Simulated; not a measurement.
# 2 structures of MnSe: ranking of polymorphs by energy

Computed with the Python package of the program. Level of theory: DFT LDA+U, plane waves, PAW.

### Step 1. The system

MnSe F-43m: The structure is cubic, space group F-43m (No. 216). Conventional cell: a = 5.820 Å, b = 5.820 Å, c = 5.820 Å, α = 90.00°, β = 90.00°, γ = 90.00°. Mn (site symmetry -43m) has 4 Se at 2.52 Å as nearest neighbours. Se (site symmetry -43m) has 4 Mn at 2.52 Å as nearest neighbours.

MnSe Fm-3m: Symmetry: Fm-3m, No. 225, cubic system. The conventional cell has a = 5.440 Å, b = 5.440 Å, c = 5.440 Å, α = 90.00°, β = 90.00°, γ = 90.00°. Around Mn (site symmetry m-3m) lie 6 Se at 2.72 Å. Around Se (site symmetry m-3m) lie 6 Mn at 2.72 Å.

The script holds or builds the structure itself.

### Step 2. The code

Input file polymorphs.py:

```python
'''Relative energies of MnSe phases, after relaxing cells and atoms.'''

import warnings

import dft as az
import numpy as np
import pandas as pd
import spglib

XC = 'lda'
KSPACING = 0.27
FILLING = 'gaussian'
SMEARING_WIDTH = 0.1

ELEMENTS = {'-'}


def run_phase(name, crystal):
    calc = (
        crystal.calculation()
        .basis(38 * az.Ry)
        .functional(XC)
        .kpoints(spacing=KSPACING)
        .occupations(FILLING, width=SMEARING_WIDTH)
        .spin('collinear')
        .stress()
        .band_table()
    )
    if 'Mn' in crystal.species() and name not in ELEMENTS:
        calc = calc.hubbard('Mn', 'd', u_eff=5.0)
    calc = calc.relax(force_tolerance=0.02, max_steps=40, cell=True)
    return calc.run(threads=1, pin='off')


def space_group(outcome):
    sites = outcome.report['lattice']['sites']
    kinds = sorted({site['symbol'] for site in sites})
    cell = (outcome.lattice.cell_ang, [site['position_frac'] for site in sites], [kinds.index(site['symbol']) for site in sites])
    return spglib.get_spacegroup(cell, symprec=0.01)


def volume_per_atom(outcome):
    return abs(np.linalg.det(outcome.lattice.cell_ang)) / len(outcome.lattice.sites)

warnings.simplefilter('ignore')

phases = {}
f_43m = (
    az.Lattice.of((0.0, 2.91, 2.91), (2.91, 0.0, 2.91), (2.91, 2.91, 0.0))
    .atom('Mn', (0.0, 0.0, 0.0))
    .atom('Se', (0.25, 0.25, 0.25))
    .moments(Mn=4.0)
)
phases['F-43m'] = f_43m
fm_3m = (
    az.Lattice.of((0.0, 2.72, 2.72), (2.72, 0.0, 2.72), (2.72, 2.72, 0.0))
    .atom('Mn', (0.0, 0.0, 0.0))
    .atom('Se', (0.5, 0.5, 0.5))
    .moments(Mn=4.0)
)
phases['Fm-3m'] = fm_3m

done = {name: run_phase(name, crystal) for name, crystal in phases.items()}

energy = {name: o.report['energy_sigma0_ev'] / len(o.lattice.sites) for name, o in done.items()}
lowest = min(energy.values())
rows = [(name, len(o.lattice.sites), 1000 * (energy[name] - lowest), space_group(o), volume_per_atom(o), abs(o.report['magnetization_mub']) / len(o.lattice.sites)) for name, o in done.items()]
rows.sort(key=lambda row: row[2])
print(pd.DataFrame(rows, columns=['phase', 'atoms', 'dE (meV/atom)', 'space group', 'V (A^3/atom)', 'M (muB/atom)']).round(4).to_string(index=False))
print('order:', ' < '.join(row[0] for row in rows))
```

### Step 3. What the engine is handed

The engine receives this input (first run):

```yaml
crystal:
  lattice:
    - [0.0, 2.91, 2.91]
    - [2.91, 0.0, 2.91]
    - [2.91, 2.91, 0.0]
  atoms:
    - { symbol: Mn, position: [0.0, 0.0, 0.0] }
    - { symbol: Se, position: [0.25, 0.25, 0.25] }
basis:
  ecutwfc: 517.016338673772
kpoints:
  mp_grid:
    kspacing: 0.27
hamiltonian:
  xc: lda
  hubbard:
    - { species: Mn, l: d, u_eff: 5.0 }
magnetization:
  spin_polarized: true
  per_species:
    Mn: 4.0
scf:
  occupations:
    method: gaussian
    width: 0.1
relax:
  f_tol: 0.02
  max_steps: 40
  cell: {}
output:
  stress: true
  eigenvalues: true
```

### Step 4. The run

Run with:

```
python polymorphs.py
```

Q: Estimate wall time and peak memory on 1 thread of Arm Neoverse V2, shared host.

About 47 s, with a peak of 0.52 GiB.
